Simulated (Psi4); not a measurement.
# One shape, several levels: triplet TlCl

Aim: a comparison of 3 runs (UHSE06/def2-TZVPP, UM06-L/def2-TZVPP, UTPSSh/def2-TZVPP) of triplet TlCl. 

The calculation is run with Psi4 1.11.

1 further run of the same task is left out (it didn't finish).

**Experimental background.**

Thallium monochloride, TlCl, as a free molecule

Gaseous TlCl is a closed-shell diatomic in which thallium(I) keeps its 6s pair and is bound to chlorine by a largely ionic bond. In the $X\,^1\Sigma^+$ ground state, compiled spectroscopic constants give an equilibrium bond length $r_e = 2.485$ Å, a rotational constant $B_e = 0.0914\ \mathrm{cm^{-1}}$ and a harmonic frequency $\omega_e = 283.7\ \mathrm{cm^{-1}}$ [1]. The length and the rotational constant are consistent with each other for $^{205}\mathrm{Tl}^{35}\mathrm{Cl}$.

The polarity of the bond shows in the dipole moment, compiled as $4.44 \pm 0.09$ D [7]; this is an older value, and later measurements give about 4.54 D. It shows also in the $^{35}\mathrm{Cl}$ quadrupole coupling, $eQq/h = -15.8$ MHz from microwave hyperfine structure [6], far smaller in magnitude than in covalent $\mathrm{Cl_2}$. Another compilation gives the same magnitude without regard to sign [5].

For the strength of the bond, reference works give $D_0 = 369\ \mathrm{kJ\,mol^{-1}}$ for $^{205}\mathrm{Tl}^{35}\mathrm{Cl}$ [2], a dissociation energy of $364\ \mathrm{kJ\,mol^{-1}}$ [4], and a rounded 3.8 eV [3], which is compatible with both. Spin-orbit coupling is decisive here: it lowers the free thallium atom by roughly 0.6 eV relative to its multiplet average, so a calculation without it overestimates the dissociation energy by an amount of that order.

In the ultraviolet, the molecule has an absorption maximum at 251.9 nm [3], which is a band position and not an adiabatic excitation energy.

Sources

[1] a printed reference work, on spectroscopic constants of diatomic molecules
[2] a printed reference work, on Group 13 diatomic hydrides and halides
[3] a printed reference work, on molecular absorption spectrometry of diatomic metal halides
[4] a printed reference work, on melting points, boiling points and bond dissociation energies
[5] a printed reference work, on nuclear quadrupole coupling in diatomic halides
[6] a printed reference work, on nuclear quadrupole coupling constants and chemical bonding
[7] a printed reference work, on gas-phase electric dipole moments of inorganic molecules

The runs below aren't set against these values.

### Step 1. The system as given

TlCl: 2 atoms, total charge 0, spin state triplet. As SMILES of the parent species, `[Cl][Tl]`. The bond length is the one measured for the parent species. That shape belongs to the parent species and isn't relaxed for this state.

Bond lengths: Cl1–Tl2 2.485 Å.

### Step 2. Energy and forces at UHSE06/def2-TZVPP (core potential) (run 1)

Contents of job.dat:

```
memory 1.6 GB

molecule mol {
  0 3
  Cl
  Tl 1 2.484826
  units angstrom
  symmetry c1
}

set {
  basis                def2-TZVPP
  reference            uks
  puream               true
  e_convergence        1e-09
  d_convergence        1e-08
  scf_type             pk
  dft_radial_points    99
  dft_spherical_points 590
  maxiter              100
}

e_tot, wfn = gradient("hse06", return_wfn=True)
oeprop(wfn, "QUADRUPOLE", "MAYER_INDICES", "MULLIKEN_CHARGES", title="HSE06")
print_variables()
```

The run is started by

```bash
$ psi4 -n 1 job.dat job.out
```

job.out:

```text
[...]
    !!!  WARNING: ECP capability is in beta. Please check occupations closely.  !!!
[...]
  Running in c1 symmetry.
[...]
  Nuclear repulsion =   76.027965020162355
[...]
  Multiplicity = 3
[...]
  Nalpha       = 20
  Nbeta        = 18
[...]
    Number of basis functions: 92
[...]
   @UKS iter   1:  -632.39678058691720   -7.58547e-01   5.63586e-03 ADIIS/DIIS
[...]
   @UKS iter  14:  -632.52493380913643    7.70797e-11   8.92734e-09 DIIS
[...]
   @S^2 Observed:                2.007979285E+00
[...]
    Orbital Energies [Eh]
    ---------------------
    Alpha Occupied:
       1A   -101.720022     2A     -9.536144     3A     -7.274427
       4A     -7.259170     5A     -7.258839     6A     -5.064141
       7A     -3.030429     8A     -3.030261     9A     -3.021037
      10A     -0.844143    11A     -0.673869    12A     -0.673357
      13A     -0.664779    14A     -0.663113    15A     -0.660747
      16A     -0.452834    17A     -0.341841    18A     -0.341609
      19A     -0.333162    20A     -0.124263
    Alpha Virtual:
      21A     -0.093039    22A     -0.038904    23A      0.057357
      24A      0.062592    25A      0.073486    26A      0.130557
[...]
  @UKS Final Energy:  -632.52493380913643
   => Energetics <=
    Nuclear Repulsion Energy =             76.0279650201623554
    One-Electron Energy =               -1088.1916175034357366
    Two-Electron Energy =                 412.8949181161115121
    DFT Exchange-Correlation Energy =     -33.2561994419745091
    Empirical Dispersion Energy =           0.0000000000000000
    VV10 Nonlocal Energy =                  0.0000000000000000
    Total Energy =                       -632.5249338091364280
[...]
  -Total Gradient:
     Atom            X                  Y                   Z
    ------   -----------------  -----------------  -----------------
       1       -0.000000001363     0.000000013212     0.002328482246
       2        0.000000000480    -0.000000016719    -0.002308327616
[...]
 Multipole Moments:
 ------------------------------------------------------------------------------------
     Multipole            Electronic (a.u.)      Nuclear  (a.u.)        Total (a.u.)
 ------------------------------------------------------------------------------------
 L = 1.  Multiply by 2.5417464519 to convert [e a0] to [Debye]
 Dipole X            :         -0.0000000            0.0000000           -0.0000000
 Dipole Y            :          0.0000009            0.0000000            0.0000009
 Dipole Z            :         54.3889005          -53.8212269            0.5676736
 Magnitude           :                                                    0.5676736
 L = 2.  Multiply by 1.3450342976 to convert [e a0^2] to [Debye ang]
 Quadrupole XX       :        -27.6570946            0.0000000          -27.6570946
 Quadrupole XY       :         -0.2881835            0.0000000           -0.2881835
[...]
  Mulliken Charges: (a.u.)
   Center  Symbol    Alpha    Beta     Spin     Total
       1    CL     8.86883  8.31478  0.55405 -0.18362
       2    TL    11.13117  9.68522  1.44595  0.18362
   Total alpha = 20.00000, Total beta = 18.00000, Total charge = -0.00000
  Mayer Bond Indices:
  Total Bond Index:
  Irrep: 1 Size: 2 x 2
                 1                   2
[...]
```

It took 42 s on 1 thread of Intel Xeon Platinum 8259CL at 2.50GHz (Skylake/Cascade Lake), shared host; peak memory 0.65 GiB.

### Step 3. Energy and gradient at UM06-L/def2-TZVPP (core potential) (run 2)

Contents of input.in:

```
memory 1600 MB

molecule {
  0 3
  Cl
  Tl 1 R2

  R2 = 2.484826
  symmetry c1
}

set {
  basis def2-TZVPP
  reference uks
  puream true
  e_convergence 1e-09
  d_convergence 1e-08
  scf_type pk
  dft_radial_points 99
  dft_spherical_points 590
  maxiter 100
}

e_tot, wfn = gradient("m06-l", return_wfn=True)
oeprop(wfn, "WIBERG_LOWDIN_INDICES", "QUADRUPOLE", "DIPOLE", title="M06-L")
```

The run is started by

```bash
$ psi4 -n 1 input.in input.out
```

input.out, cut to the lines that bear on the results:

```text
[...]
    !!!  WARNING: ECP capability is in beta. Please check occupations closely.  !!!
[...]
  Running in c1 symmetry.
[...]
  Nuclear repulsion =   76.027965020162355
[...]
  Multiplicity = 3
[...]
  Nalpha       = 20
  Nbeta        = 18
[...]
    Number of basis functions: 92
[...]
   @UKS iter   1:  -632.49634102173809   -5.94611e-01   6.75012e-03 ADIIS/DIIS
[...]
   @UKS iter  14:  -632.75412778839632   -1.36424e-12   4.65107e-09 DIIS
[...]
   @S^2 Observed:                2.004410532E+00
[...]
  @UKS Final Energy:  -632.75412778839632
   => Energetics <=
    Nuclear Repulsion Energy =             76.0279650201623554
    One-Electron Energy =               -1088.4186879841308837
    Two-Electron Energy =                 422.9522527308589588
    DFT Exchange-Correlation Energy =     -43.3156575552867054
    Empirical Dispersion Energy =           0.0000000000000000
    VV10 Nonlocal Energy =                  0.0000000000000000
    Total Energy =                       -632.7541277883963176
[...]
  -Total Gradient:
     Atom            X                  Y                   Z
    ------   -----------------  -----------------  -----------------
       1        0.000000006143    -0.000000000261     0.008674447583
       2       -0.000000005700     0.000000000869    -0.008986640661
[...]
 Multipole Moments:
 ------------------------------------------------------------------------------------
     Multipole            Electronic (a.u.)      Nuclear  (a.u.)        Total (a.u.)
 ------------------------------------------------------------------------------------
 L = 1.  Multiply by 2.5417464519 to convert [e a0] to [Debye]
 Dipole X            :         -0.0000001            0.0000000           -0.0000001
 Dipole Y            :          0.0000008            0.0000000            0.0000008
 Dipole Z            :         54.4062541          -53.8212269            0.5850272
 Magnitude           :                                                    0.5850272
 L = 2.  Multiply by 1.3450342976 to convert [e a0^2] to [Debye ang]
 Quadrupole XX       :        -27.4968315            0.0000000          -27.4968315
 Quadrupole XY       :         -0.2681261            0.0000000           -0.2681261
[...]
```

Wall time 28 s (1 thread of Intel Xeon Platinum 8259CL at 2.50GHz (Skylake/Cascade Lake), shared host); peak memory 0.92 GiB.

### Step 4. A single-point energy at UTPSSh/def2-TZVPP (core potential) (run 3)

Contents of job.json:

```json
{
 "schema_name": "qcschema_input",
 "schema_version": 1,
 "molecule": {
  "schema_name": "qcschema_molecule",
  "schema_version": 2,
  "symbols": ["Cl", "Tl"],
  "geometry": [0.0, 0.0, 0.0, 0.0, 0.0, 4.69564061],
  "molecular_charge": 0,
  "molecular_multiplicity": 3,
  "fix_symmetry": "c1"
 },
 "driver": "energy",
 "model": {
  "method": "tpssh",
  "basis": "def2-TZVPP"
 },
 "keywords": {
  "reference": "uks",
  "puream": true,
  "e_convergence": 1e-09,
  "d_convergence": 1e-08,
  "scf_type": "pk",
  "dft_radial_points": 99,
  "dft_spherical_points": 590,
  "maxiter": 100,
  "scf_properties": ["MULLIKEN_CHARGES", "MAYER_INDICES", "QUADRUPOLE"]
 }
}
```

The run is started by

```bash
$ psi4 --qcschema job.json -n 1 --memory 1600MB
```

stdout, cut to the lines that bear on the results:

```text
[...]
    !!!  WARNING: ECP capability is in beta. Please check occupations closely.  !!!
[...]
  Running in c1 symmetry.
[...]
  Nuclear repulsion =   76.027965010720877
[...]
  Multiplicity = 3
[...]
  Nalpha       = 20
  Nbeta        = 18
[...]
    Number of basis functions: 92
[...]
   @UKS iter   1:  -632.47575544264055   -6.73065e-01   5.93817e-03 DIIS/ADIIS
[...]
   @UKS iter  14:  -632.62277052281149   -3.18323e-12   6.24685e-09 DIIS
[...]
   @S^2 Observed:                2.006296120E+00
[...]
  @UKS Final Energy:  -632.62277052281149
   => Energetics <=
    Nuclear Repulsion Energy =             76.0279650107208766
    One-Electron Energy =               -1088.1682849241874464
    Two-Electron Energy =                 418.5066062027515841
    DFT Exchange-Correlation Energy =     -38.9890568120965000
    Empirical Dispersion Energy =           0.0000000000000000
    VV10 Nonlocal Energy =                  0.0000000000000000
    Total Energy =                       -632.6227705228114928
[...]
 Multipole Moments:
 ------------------------------------------------------------------------------------
     Multipole            Electronic (a.u.)      Nuclear  (a.u.)        Total (a.u.)
 ------------------------------------------------------------------------------------
 L = 1.  Multiply by 2.5417464519 to convert [e a0] to [Debye]
 Dipole X            :         -0.0000001            0.0000000           -0.0000001
 Dipole Y            :         -0.0000003            0.0000000           -0.0000003
 Dipole Z            :         54.3918733          -53.8212269            0.5706464
 Magnitude           :                                                    0.5706464
 L = 2.  Multiply by 1.3450342976 to convert [e a0^2] to [Debye ang]
 Quadrupole XX       :        -27.6181555            0.0000000          -27.6181555
 Quadrupole XY       :          0.5273291            0.0000000            0.5273291
[...]
  Mulliken Charges: (a.u.)
   Center  Symbol    Alpha    Beta     Spin     Total
       1    CL     8.86920  8.32361  0.54559 -0.19281
       2    TL    11.13080  9.67639  1.45441  0.19281
   Total alpha = 20.00000, Total beta = 18.00000, Total charge =  0.00000
  Mayer Bond Indices:
  Total Bond Index:
  Irrep: 1 Size: 2 x 2
                 1                   2
[...]
```

The result, in JSON:

```text
{
 "driver": "energy",
 "model": {
  "method": "tpssh",
  "basis": "def2-TZVPP"
 },
 "success": true,
 "return_result": -632.6227705228115,
 "properties": {
  "calcinfo_nbasis": 92,
  "calcinfo_nmo": 92,
  "calcinfo_nalpha": 20,
  "calcinfo_nbeta": 18,
  "calcinfo_natom": 2,
  "nuclear_repulsion_energy": 76.02796501072088,
  "return_energy": -632.6227705228115,
  "scf_one_electron_energy": -1088.1682849241874,
  "scf_two_electron_energy": 418.5066062027516,
  "scf_xc_energy": -38.9890568120965,
  "scf_dipole_moment": [-8.178473022819854e-08, -2.882914362098889e-07, 0.5706464215685401],
  "scf_total_energy": -632.6227705228115,
  "scf_iterations": 14
 }
}
```

Wall time 26 s (1 thread of Intel Xeon Platinum 8259CL at 2.50GHz (Skylake/Cascade Lake), shared host); peak memory 0.92 GiB.

### Step 5. All runs side by side

| run | level | task | energy (Eh) | dipole moment (D) | HOMO energy (eV) | ⟨S²⟩ | wall time |
| --- | --- | --- | --- | --- | --- | --- | --- |
| 1 | UHSE06/def2-TZVPP (core potential) | gradient | -632.524934 | 1.44 | -3.38 | 2.008 | 42 s |
| 2 | UM06-L/def2-TZVPP (core potential) | gradient | -632.754128 | 1.49 | -2.67 | 2.004 | 28 s |
| 3 | UTPSSh/def2-TZVPP (core potential) | energy | -632.622771 | 1.45 | -3.30 | 2.006 | 26 s |

### Step 6. Outcome

| quantity | value |
| --- | --- |
| run 3: total energy | -632.62277 Eh |
| run 3: dipole moment | 1.45 D |
| run 3: HOMO energy (highest over α and β) | -3.30 eV |
| run 3: ⟨S²⟩ | 2.006 |

**Reading.** The dipole moment (its size) runs from 1.44 D (UHSE06/def2-TZVPP) to 1.49 D (UM06-L/def2-TZVPP). Totals of different functionals can't be ranked against each other. All runs together took 96 s, the longest 42 s.

Huber and Herzberg's tables give the ground state of this molecule as 1Σ+; the runs here treat another spin state.
